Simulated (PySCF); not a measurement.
**triplet LiI: levels of theory compared**

We compute a comparison of 6 runs (UHF/3-21G, U-wB97M-V/def2-TZVPPD, UB2PLYP/def2-TZVPPD, UBHLYP/def2-TZVPPD, UM06-2X/def2-TZVPPD, USCS-MP2/def2-TZVPPD) of triplet LiI. 

Program for the calculation: PySCF 2.14.0.

1 further run of the same task is left out (set aside as unsound or not needed). Runs told in other sessions of the task aren't counted.

**Experimental background.**

Lithium iodide, free LiI molecule

The values below are compiled reference values for the diatomic molecule in the gas phase, not for the rock-salt solid. In the $X\,^1\Sigma^+$ ground state the equilibrium bond length from molecular spectroscopy is $2.392$ Å [2], given elsewhere as $2.39$ Å [3]. The rotational constant $B_e$ is $0.4432\ \mathrm{cm^{-1}}$ [2], which matches this bond length for $^{7}\mathrm{Li}^{127}\mathrm{I}$.

The harmonic wavenumber $\omega_e$ is $498.2\ \mathrm{cm^{-1}}$ [2], and the stretching wavenumber of $498\ \mathrm{cm^{-1}}$ tabulated elsewhere [1] is the same harmonic constant, not the observed fundamental. A calculated harmonic value compares directly with $\omega_e$; anharmonicity puts the observed fundamental lower, by roughly $7\ \mathrm{cm^{-1}}$.

For the electric dipole moment, the tabulated values are $7.39$ D [3], $7.428$ D [4] and $7.43$ D [5], a spread of about $0.04$ D. The lowest appears to be the dipole moment at the equilibrium bond length, whereas the other two correspond to the vibrational ground state, so the difference is largely one of definition.

The bond dissociation energy is $347\ \mathrm{kJ\,mol^{-1}}$ [6]. Spin-orbit coupling matters here, because it lowers the ground level of the free iodine atom much more than it lowers the closed-shell molecule. A calculation that omits it therefore overestimates the dissociation energy, by roughly $30\ \mathrm{kJ\,mol^{-1}}$. Zero-point vibration makes the dissociation energy at absolute zero smaller than the static well depth by a further $3\ \mathrm{kJ\,mol^{-1}}$ or so.

The nuclear quadrupole coupling constant $eqQ$ of $^{127}\mathrm{I}$ is tabulated as $-198.2$ MHz [8], and its magnitude as $198.15$ MHz [7]. Both are old values, and later measurements give a slightly smaller magnitude, by roughly 2 %, so these values should not be used to judge a calculated electric field gradient more closely than that.

Sources

[1] a printed reference work, on vibrational frequencies versus valence and coordination number
[2] a printed reference work, on spectroscopic constants of diatomic molecules
[3] a printed reference work, on thermodynamic properties and molecular dipole moments tables
[4] a printed reference work, on electric dipole moments of small molecules
[5] a printed reference work, on bond lengths and dipole moments of small molecules
[6] a printed reference work, on melting points, boiling points and bond dissociation energies
[7] a printed reference work, on nuclear quadrupole coupling in diatomic halides
[8] a printed reference work, on nuclear quadrupole coupling constants in molecules

This is context; the session makes no direct comparison.

## Step 1: The structure to begin with

LiI: 2 atoms, total charge 0, spin state triplet. SMILES of the parent species: `[Li][I]`. The bond length is the one measured for the parent species. That shape belongs to the parent species and isn't relaxed for this state.

Bond lengths: Li1–I2 2.392 Å.

## Step 2: The energy at UHF/3-21G (run 1)

Input file input.py:

```python
from pyscf import gto, scf

molecule = gto.Mole()
molecule.atom = '''
Li   0.000000   0.000000   0.000000
I    0.000000   0.000000   2.391924
'''
molecule.max_memory = 1860
molecule.basis = '3-21g'
molecule.verbose = 4
molecule.spin = 2
molecule.build()

calc0 = scf.UHF(molecule)
calc0.conv_tol = 1e-10
calc0.kernel()
if not calc0.converged:
    calc0 = calc0.newton().run(calc0.mo_coeff, calc0.mo_occ)

e_tot = calc0.e_tot
print('E(%s) = %.9f' % ('HF', e_tot))
```

On the command line:

```console
$ OMP_NUM_THREADS=1 python input.py
```

Output:

```text
PySCF version 2.14.0

[INPUT] num. atoms = 2
[INPUT] num. electrons = 56
[INPUT] charge = 0
[INPUT] spin (= nelec alpha-beta = 2S) = 2
[INPUT] symmetry False subgroup None
[INPUT] Mole.unit = angstrom
[INPUT] Symbol           X                Y                Z      unit          X                Y                Z       unit  Magmom
[INPUT]  1 Li     0.000000000000   0.000000000000   0.000000000000 AA    0.000000000000   0.000000000000   0.000000000000 Bohr   0.0
[INPUT]  2 I      0.000000000000   0.000000000000   2.391924000000 AA    0.000000000000   0.000000000000   4.520081270774 Bohr   0.0

nuclear repulsion = 35.1763586703758
number of shells = 18
number of NR pGTOs = 96
number of NR cGTOs = 40
basis = 3-21g
ecp = {}

[... 19 lines left out ...]
WARN: beta  nocc = 27  HOMO -0.388501159574332 >= LUMO -0.38850115957432
[... 1 line left out ...]
WARN: HOMO -0.0558048147319157 >= LUMO -0.38850115957432
[... 42 lines left out ...]
converged SCF energy = -6894.66198290244  <S^2> = 2.000622  2S+1 = 3.0004146
E(HF) = -6894.661982902
```

Run time: 0.74 s. Hardware: 1 thread of Arm Neoverse V1, shared host; peak memory 0.11 GiB.

## Step 3: The energy at U-wB97M-V/def2-TZVPPD (core potential) (run 2)

Input file input.py:

```python
from pyscf import gto, dft

molecule = gto.Mole()
molecule.atom = '''
Li       0.000000       0.000000       0.000000
I        0.000000       0.000000       2.391924
'''
molecule.max_memory = 1860
molecule.verbose = 4
molecule.spin = 2
molecule.basis = 'def2-tzvppd'
molecule.ecp = {'I': 'def2-svp'}
molecule.build()

mf = dft.UKS(molecule, xc='wb97m-v')
mf.grids.level = 5
mf.nlcgrids.level = 1
mf.conv_tol = 1e-10
mf.kernel()
if not mf.converged:
    mf = mf.newton().run(mf.mo_coeff, mf.mo_occ)

e_final = mf.e_tot
print('E(%s) = %.9f' % ('WB97M-V', e_final))
```

On the command line:

```console
$ OMP_NUM_THREADS=1 python input.py
```

Output:

```text
PySCF version 2.14.0

[INPUT] num. atoms = 2
[INPUT] num. electrons = 28
[INPUT] charge = 0
[INPUT] spin (= nelec alpha-beta = 2S) = 2
[INPUT] symmetry False subgroup None
[INPUT] Mole.unit = angstrom
[INPUT] Symbol           X                Y                Z      unit          X                Y                Z       unit  Magmom
[INPUT]  1 Li     0.000000000000   0.000000000000   0.000000000000 AA    0.000000000000   0.000000000000   0.000000000000 Bohr   0.0
[INPUT]  2 I      0.000000000000   0.000000000000   2.391924000000 AA    0.000000000000   0.000000000000   4.520081270774 Bohr   0.0

nuclear repulsion = 16.5926220143282
number of shells = 29
number of NR pGTOs = 132
number of NR cGTOs = 81
basis = def2-tzvppd
ecp = {'I': 'def2-svp'}

[... 43 lines left out ...]
[... the frontier-level lines of each cycle are left out ...]
[... 1 line left out ...]
[... 9 lines left out ...]
[... 5 lines left out ...]
[... 5 lines left out ...]
[... 5 lines left out ...]
[... 5 lines left out ...]
[... 5 lines left out ...]
[... 5 lines left out ...]
[... 5 lines left out ...]

cycle= 10 E= -305.120299909601  delta_E= -3.59e-08  |g|= 1.88e-05  |ddm|= 0.00154


cycle= 11 E= -305.120299912177  delta_E= -2.58e-09  |g|= 5.8e-06  |ddm|= 0.000478


cycle= 12 E= -305.120299912313  delta_E= -1.36e-10  |g|= 1.37e-06  |ddm|= 8.92e-05


cycle= 13 E= -305.120299912318  delta_E= -4.77e-12  |g|= 2.73e-07  |ddm|= 1.65e-05


Extra cycle  E= -305.120299912319  delta_E= -6.82e-13  |g|= 1.28e-07  |ddm|= 2.34e-06
converged SCF energy = -305.120299912319  <S^2> = 2.0025168  2S+1 = 3.0016774
E(WB97M-V) = -305.120299912
```

Run time: 53 s. Hardware: 1 thread of Arm Neoverse V1, shared host; peak memory 0.42 GiB.

Run 3 isn't shown in full; the table further down has it.

## Step 4: A single-point energy at UBHLYP/def2-TZVPPD (core potential) (run 4)

Input file input.py:

```python
from pyscf import gto, dft

mol = gto.M(
    atom='''
Li       0.000000       0.000000       0.000000
I        0.000000       0.000000       2.391924
''',
    ecp={'I': 'def2-svp'},
    max_memory=1860,
    basis='def2-tzvppd',
    verbose=3,
    charge=0,
    spin=2,
)

mf = dft.UKS(mol)
mf.xc = 'bhandhlyp'
mf.grids.level = 5
mf.conv_tol = 1e-10
mf.kernel()
if not mf.converged:
    mf = mf.newton().run(mf.mo_coeff, mf.mo_occ)

etot = mf.e_tot
print(f'total energy: {etot:.8f} hartree')
```

On the command line:

```console
$ OMP_NUM_THREADS=1 python input.py
```

Output:

```text
WARN: HOMO -0.400571403260427 >= LUMO -1.10725328129152

WARN: HOMO -0.0846048866133557 >= LUMO -0.260914758913488

WARN: HOMO -0.130507369454014 >= LUMO -0.20015351973562

WARN: HOMO -0.126382992479797 >= LUMO -0.206460154033254

WARN: HOMO -0.125546321732641 >= LUMO -0.214246501128608

WARN: HOMO -0.125793232349229 >= LUMO -0.215290544183164

WARN: HOMO -0.125449337738807 >= LUMO -0.215145118448603

WARN: HOMO -0.125407480065057 >= LUMO -0.215336847475218

WARN: HOMO -0.125403449488996 >= LUMO -0.215390353909645

WARN: HOMO -0.125404811965813 >= LUMO -0.215391448888771

WARN: HOMO -0.125404419527985 >= LUMO -0.215391767464761

WARN: HOMO -0.125404356731776 >= LUMO -0.21539186329737

converged SCF energy = -305.105474057494  <S^2> = 2.0037352  2S+1 = 3.0024891
total energy: -305.10547406 hartree
```

Wall time 20 s (1 thread of Arm Neoverse V1, shared host); peak memory 0.37 GiB.

Run 5 isn't shown in full; the table further down has it.

## Step 5: The energy at USCS-MP2/def2-TZVPPD (core potential) (run 6)

Input file calc.py:

```python
from pyscf import gto, mp

system = gto.Mole()
system.atom = 'Li 0.000000 0.000000 0.000000; I 0.000000 0.000000 2.391924'
system.basis = 'def2-tzvppd'
system.max_memory = 1860
system.ecp = {'I': 'def2-svp'}
system.verbose = 3
system.charge = 0
system.spin = 2
system.build()

hf = system.UHF()
hf.conv_tol = 1e-10
hf.kernel()
if not hf.converged:
    hf = hf.newton().run(hf.mo_coeff, hf.mo_occ)

pt = mp.MP2(hf, frozen=4).run()
energy = hf.e_tot + 1.2 * pt.e_corr_os + pt.e_corr_ss / 3
print('Final energy', energy)
```

On the command line:

```console
$ OMP_NUM_THREADS=1 python calc.py
```

Output:

```text
WARN: HOMO -0.33486108732248 >= LUMO -1.10918182916017

converged SCF energy = -304.068968029669  <S^2> = 2.0097175  2S+1 = 3.0064714
E(UMP2) = -304.574227984303  E_corr = -0.505259954633982
E(SCS-UMP2) = -304.522382963822  E_corr = -0.453414934153142
Final energy -304.5223829638217
```

Wall time 2.5 s (1 thread of Arm Neoverse V1, shared host); peak memory 0.18 GiB.

## Step 6: The series

| run | level | core potential | integration grid | energy (Eh) | dipole moment (D) of the reference | HOMO energy (eV) | ⟨S²⟩ | wall time |
| --- | --- | --- | --- | --- | --- | --- | --- | --- |
| 1 | UHF/3-21G | – | – | -6894.661983 | 5.13 | -4.49 | 2.001 | 0.74 s |
| 2 | U-wB97M-V/def2-TZVPPD (core potential) | def2-svp | 5 | -305.120300 | 3.67 | -4.07 | 2.003 | 53 s |
| 3 | UB2PLYP/def2-TZVPPD (core potential) | def2-svp | 5 | -304.977592 | 4.60 | -3.45 | 2.004 | 14 s |
| 4 | UBHLYP/def2-TZVPPD (core potential) | def2-svp | 5 | -305.105474 | 4.45 | -3.41 | 2.004 | 20 s |
| 5 | UM06-2X/def2-TZVPPD (core potential) | def2-svp | 5 | -305.079438 | 3.98 | -3.42 | 2.006 | 45 s |
| 6 | USCS-MP2/def2-TZVPPD (core potential) | def2-svp | – | -304.522383 | 5.30 | -4.46 | 2.010 | 2.5 s |

## Step 7: Summary of results

| quantity | value |
| --- | --- |
| run 6: total energy | -304.52238 Eh |
| run 6: dipole moment (Hartree–Fock density) | 5.30 D |
| run 6: HOMO energy (Hartree–Fock orbitals) (highest over α and β) | -4.46 eV |
| run 6: LUMO energy (Hartree–Fock orbitals) (lowest over α and β) | -2.82 eV |
| run 6: correlation energy (4 core orbitals frozen) | -453.4 mEh |
| run 6: ⟨S²⟩ of the reference determinant | 2.010 |

**Reading.** Over runs 1, 2, 3, 4, 5 the dipole moment (its size) runs from 3.67 D (U-wB97M-V/def2-TZVPPD) to 5.13 D (UHF/3-21G). The two ends differ in method and basis and core potential. Totals of different functionals can't be ranked against each other. Some runs of one species differ in core potentials or relativity; totals across that change don't compare. In run 1 relativity is left out where basis or elements ask for it. All runs together took 2.3 min, the longest 53 s.

Huber and Herzberg's tables give the ground state of this molecule as 1Σ+; the runs here treat another spin state.
